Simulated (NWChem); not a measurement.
# BrCl (bromine chloride): r2SCAN/def2-TZVP

What is the vertical ionisation energy of BrCl (bromine chloride) at r2SCAN/def2-TZVP? 

The calculation is run with NWChem 7.3.0.

2 further runs of the same task are left out: 2 that didn't finish.

**What is known from experiment.**

The values below refer to the gaseous diatomic molecule and come from reference works.

Microwave spectroscopy gives an equilibrium bond length r_e of 2.136091 ± 0.000021 Å [4]. Other compiled bond lengths are 2.138 Å [6] and 2.14 Å, the latter resting mainly on molecular spectroscopy [5]. Because r_e refers to the minimum of the potential curve, it can be compared directly with a calculated minimum, without a vibrational correction.

The energy for dissociation into gaseous Br and Cl atoms is listed as 51.5 kcal/mol at 298 K [1]. Compiled bond energies are 51.5 kcal/mol [2] and 52.1 kcal/mol [3]. The formation enthalpy at 298 K, combined with the well-known enthalpies of the atoms, leads to slightly more than 52 kcal/mol, which favours the higher figure at that temperature. A static calculation without spin–orbit coupling should give a larger well depth. Fine structure of the separated atoms, chiefly bromine, lowers the measured energy by about 4 kcal/mol, and zero-point motion lowers it by a further 0.6 kcal/mol or so. Thermal enthalpy at 298 K restores about 0.7 kcal/mol.

The standard enthalpy of formation of the gas is 14.6 kJ/mol [7], also given as 3.50 kcal/mol at 298 K [8]. At 0 K it is 5.28 kcal/mol [9]. The two temperatures involve different reference states, since bromine is liquid at 298 K and crystalline at 0 K.

The electric dipole moment has a magnitude of 0.52 D [10].

The nuclear quadrupole coupling constant eQq/h of ³⁵Cl, from hyperfine structure in the microwave rotational spectrum, is −103.6 MHz [12]; a 1955 compilation gives the same magnitude [11]. This is an early value, and later microwave work puts the magnitude roughly 1 % lower. For ⁷⁹Br the magnitude is 876.8 MHz [11].

Sources

[1] a printed reference work, on bond dissociation energies of gaseous molecules
[2] a printed reference work, on lone pairs, electronegativity and diatomic bond energies
[3] a printed reference work, on bond properties of heteronuclear diatomic molecules
[4] a printed reference work, on nuclear moments and diatomic microwave bond lengths
[5] a printed reference work, on bond energies and bond lengths of simple molecules
[6] a printed reference work, on bond force constants and lengths of diatomic molecules
[7] a printed reference work, on standard thermodynamic properties of inorganic substances
[8] a printed reference work, on thermodynamic properties of gaseous interhalogen compounds
[9] a printed reference work, on thermochemical properties of bromine and cadmium compounds
[10] a printed reference work, on molecular shape, bond polarity and dipole moments
[11] a printed reference work, on nuclear quadrupole coupling in diatomic halides
[12] a printed reference work, on nuclear quadrupole coupling constants and chemical bonding

The runs below aren't set against these values.

**1. Starting point**

BrCl has 2 atoms, charge 0, and is taken as a singlet. SMILES: `ClBr`. The bond length is the measured one.

Bond lengths: Cl1–Br2 2.136 Å.

**2. A single-point energy at r2SCAN/def2-TZVP**

Input file a.xyz:

```xyz
2
bromine chloride
Cl     0.000000     0.000000     0.000000
Br     0.000000     0.000000     2.136065
```

Input file a.nw:

```
start a
title "bromine chloride"
memory stack 880 mb heap 220 mb global 1100 mb

geometry units angstrom noautosym nocenter noautoz
   load format xyz a.xyz
end

basis spherical bse
   * library def2-TZVP
end

dft
   xc r2scan
   mult 1
   grid fine
   convergence energy 1e-08
   iterations 100
   mulliken
   print low
end

task dft energy
```

The run is started by

```bash
$ nwchem a.nw > a.out
```

The log of the run:

```text
Northwest Computational Chemistry Package (NWChem) 7.3.0
             --------------------------------------------------------

           Job information
           ---------------

    nwchem branch   = 7.3.0
    use scalapack   = T
    input           = a.nw
    prefix          = a.
    data base       = ./a.db
    status          = startup
    nproc           =        1

           Memory information
           ------------------

    heap     =     28835840 doubles =      220.0 Mbytes
    stack    =    115343357 doubles =      880.0 Mbytes
    global   =    144179200 doubles =     1100.0 Mbytes (distinct from heap & stack)
    total    =    288358397 doubles =     2200.0 Mbytes
    verify   = yes
    hardfail = no

           Directory information
           ---------------------

  0 permanent = .
  0 scratch   = .

                                NWChem Input Module
                                -------------------

                                 bromine chloride
                                 ----------------

 Scaling coordinates for geometry "geometry" by  1.889725989
 (inverse scale =  0.529177249)

                             Geometry "geometry" -> ""
                             -------------------------

 Output coordinates in angstroms (scale by  1.889725989 to convert to a.u.)

  No.       Tag          Charge          X              Y              Z
 ---- ---------------- ---------- -------------- -------------- --------------
    1 Cl                  17.0000     0.00000000     0.00000000     0.00000000
    2 Br                  35.0000     0.00000000     0.00000000     2.13606500

      Atomic Mass
      -----------

      Cl                34.968850
      Br                79.916500

 Effective nuclear repulsion energy (a.u.)     147.4020983232

            Nuclear Dipole moment (a.u.)
            ----------------------------
        X                 Y               Z
 ---------------- ---------------- ----------------
     0.0000000000     0.0000000000   141.2802140329

            XYZ format geometry
            -------------------
     2
 geometry
 Cl                    0.00000000     0.00000000     0.00000000
 Br                    0.00000000     0.00000000     2.13606500

 ==============================================================================
                                internuclear distances
 ------------------------------------------------------------------------------
       center one      |      center two      | atomic units |  angstroms
 ------------------------------------------------------------------------------
    2 Br               |   1 Cl               |     4.03658  |     2.13606
 ------------------------------------------------------------------------------
                         number of included internuclear distances:          1
 ==============================================================================

 Summary of "ao basis" -> "" (spherical)
 ------------------------------------------------------------------------------
       Tag                 Description            Shells   Functions and Types
 ---------------- ------------------------------  ------  ---------------------
 *                         def2-TZVP                  on all atoms

                                 NWChem DFT Module
                                 -----------------

                                 bromine chloride

                      Basis "ao basis" -> "ao basis" (spherical)
                      -----
  [basis functions not shown]

 Summary of "ao basis" -> "ao basis" (spherical)
 ------------------------------------------------------------------------------
       Tag                 Description            Shells   Functions and Types
 ---------------- ------------------------------  ------  ---------------------
 Cl                        def2-TZVP                13       37   5s5p2d1f
 Br                        def2-TZVP                16       48   6s5p4d1f

  Caching 1-el integrals
   Time after variat. SCF:      0.7

     ---------------------------------------------
      Total Density - Mulliken Population Analysis
     ---------------------------------------------

    Atom       Charge   Shell Charges
 -----------   ------   -------------------------------------------------------
    1 Cl  17    17.09   2.01  0.45  1.52  1.11  0.86  4.18  1.69  1.04  2.76  1.43  0.01  0.04  0.00
    2 Br  35    34.91   2.00  2.00  1.16  0.78  1.01  0.99  6.00  5.94  1.18  2.64  1.15  8.99  1.02 -0.00  0.05  0.01
   Time prior to 1st pass:      0.7

           Memory utilization after 1st SCF pass:
           Heap Space remaining (MW):        0.00                 112
          Stack Space remaining (MW):      115.34           115342796

   convergence    iter        energy       DeltaE   RMS-Dens  Diis-err    time
 ---------------- ----- ----------------- --------- --------- ---------  ------
 d= 0,ls=0.0,diis     1  -3034.2693832481 -3.18D+03  5.99D-03  9.04D-01     1.8
 d= 0,ls=0.0,diis     2  -3034.2789378512 -9.55D-03  4.65D-03  1.55D-01     3.0
 d= 0,ls=0.0,diis     3  -3034.2861987831 -7.26D-03  2.03D-03  1.00D-01     4.1
 d= 0,ls=0.0,diis     4  -3034.2987317074 -1.25D-02  5.06D-04  3.25D-03     5.2
 d= 0,ls=0.0,diis     5  -3034.2989150476 -1.83D-04  2.24D-04  6.52D-04     6.3
  Resetting Diis
 d= 0,ls=0.0,diis     6  -3034.2990145168 -9.95D-05  2.48D-05  8.43D-06     7.4
 d= 0,ls=0.0,diis     7  -3034.2990160332 -1.52D-06  5.07D-06  1.33D-07     8.5
 d= 0,ls=0.0,diis     8  -3034.2990160286  4.68D-09  3.38D-06  1.49D-07     9.7

         Total DFT energy =    -3034.299016028572
      One electron energy =    -4510.599154984772
           Coulomb energy =     1448.419090845986
    Exchange-Corr. energy =     -119.521050213021
 Nuclear repulsion energy =      147.402098323235

 Numeric. integr. density =       51.999999982802

     Total iterative time =      9.0s

     ---------------------------------------------
      Total Density - Mulliken Population Analysis
     ---------------------------------------------

    Atom       Charge   Shell Charges
 -----------   ------   -------------------------------------------------------
    1 Cl  17    17.07   2.01  0.44  1.52  1.14  0.86  4.19  1.67  1.09  2.79  1.29  0.01  0.05  0.00
    2 Br  35    34.93   2.00  2.01  1.16  0.77  1.08  0.94  6.00  5.93  1.31  2.64  1.01  8.95  1.00  0.06  0.06  0.01

     -------------------------------------------
      Total Density - Lowdin Population Analysis
     -------------------------------------------

    Atom       Charge   Shell Charges
 -----------   ------   -------------------------------------------------------
    1 Cl  17    16.99   1.98  0.84  1.14  0.96  0.88  3.93  1.89  1.24  2.47  1.52  0.01  0.11  0.01
    2 Br  35    35.01   2.00  2.00  1.15  0.82  0.89  0.98  5.98  5.65  1.62  2.39  1.31  8.53  1.23  0.25  0.19  0.02

 Task  times  cpu:        9.7s     wall:        9.7s
 Total times  cpu:        9.7s     wall:        9.7s
```

It took 10 s on 1 thread of AMD EPYC 9R45 (Zen 5), shared host; peak memory 0.11 GiB.

**3. The doublet cation, same level**

Input file brcl.nw:

```
echo
start brcl
title "BrCl r2SCAN"
memory 2200 mb
charge 1
geometry units bohr noautosym nocenter noautoz
Cl  0.00000000  0.00000000  0.00000000
Br  0.00000000  0.00000000  4.03657783
end
basis spherical bse
Cl library def2-TZVP
Br library def2-TZVP
end
dft
xc r2scan
mult 2
grid fine
convergence energy 1e-08
iterations 100
mulliken
noprint "final vectors analysis"
end
task dft energy
```

The run is started by

```bash
$ nwchem brcl.nw > brcl.out
```

The log of the run:

```text
[...]
          Wavefunction type:  spin polarized.
          No. of atoms     :     2
          No. of electrons :    51
[...]
          Charge           :     1
          Spin multiplicity:     2
[...]
          AO basis - number of functions:    85
[...]
              XC Information
              --------------
                      r^2SCAN Method XC Functional
               r^2SCAN metaGGA Exchange Functional  1.000
                     r^2SCAN Correlation Potential  1.000
[...]
 d= 0,ls=0.0,diis     1  -3033.6034819068 -3.18D+03  1.09D-02  2.51D+00     2.0
[...]
 d= 0,ls=0.5,diis    39  -3033.8992018832 -7.62D-09  1.13D-08  1.51D-08    53.8
[...]
         Total DFT energy =    -3033.899201888456
      One electron energy =    -4494.299367583129
           Coulomb energy =     1432.168339568997
    Exchange-Corr. energy =     -119.170261746368
 Nuclear repulsion energy =      147.402087872043
[...]
      Total Density - Mulliken Population Analysis
     ---------------------------------------------
    Atom       Charge   Shell Charges
 -----------   ------   -------------------------------------------------------
    1 Cl  17    16.63   2.01  0.44  1.52  1.20  0.81  4.18  1.67  1.05  2.73  0.94  0.01  0.06  0.01
    2 Br  35    34.37   2.00  2.01  1.17  0.77  1.15  0.88  6.00  5.93  1.25  2.52  0.61  8.95  1.00  0.06  0.07  0.01
[...]
      <S2> =      0.7538 (Exact =     0.7500)
[...]
```

Wall time 56 s (1 thread of AMD EPYC 9R45 (Zen 5), shared host); peak memory 0.11 GiB.

**4. What came out**

Level: r2SCAN/def2-TZVP.

| quantity | value |
| --- | --- |
| singlet BrCl: total energy | -3034.29902 Eh |
| doublet cation: total energy | -3033.89920 Eh |
| doublet cation: ⟨S²⟩ | 0.754 |
| vertical ionisation energy (to the doublet cation) | 10.879 eV |

In words: Removing an electron at fixed nuclei costs 10.88 eV (251 kcal/mol).
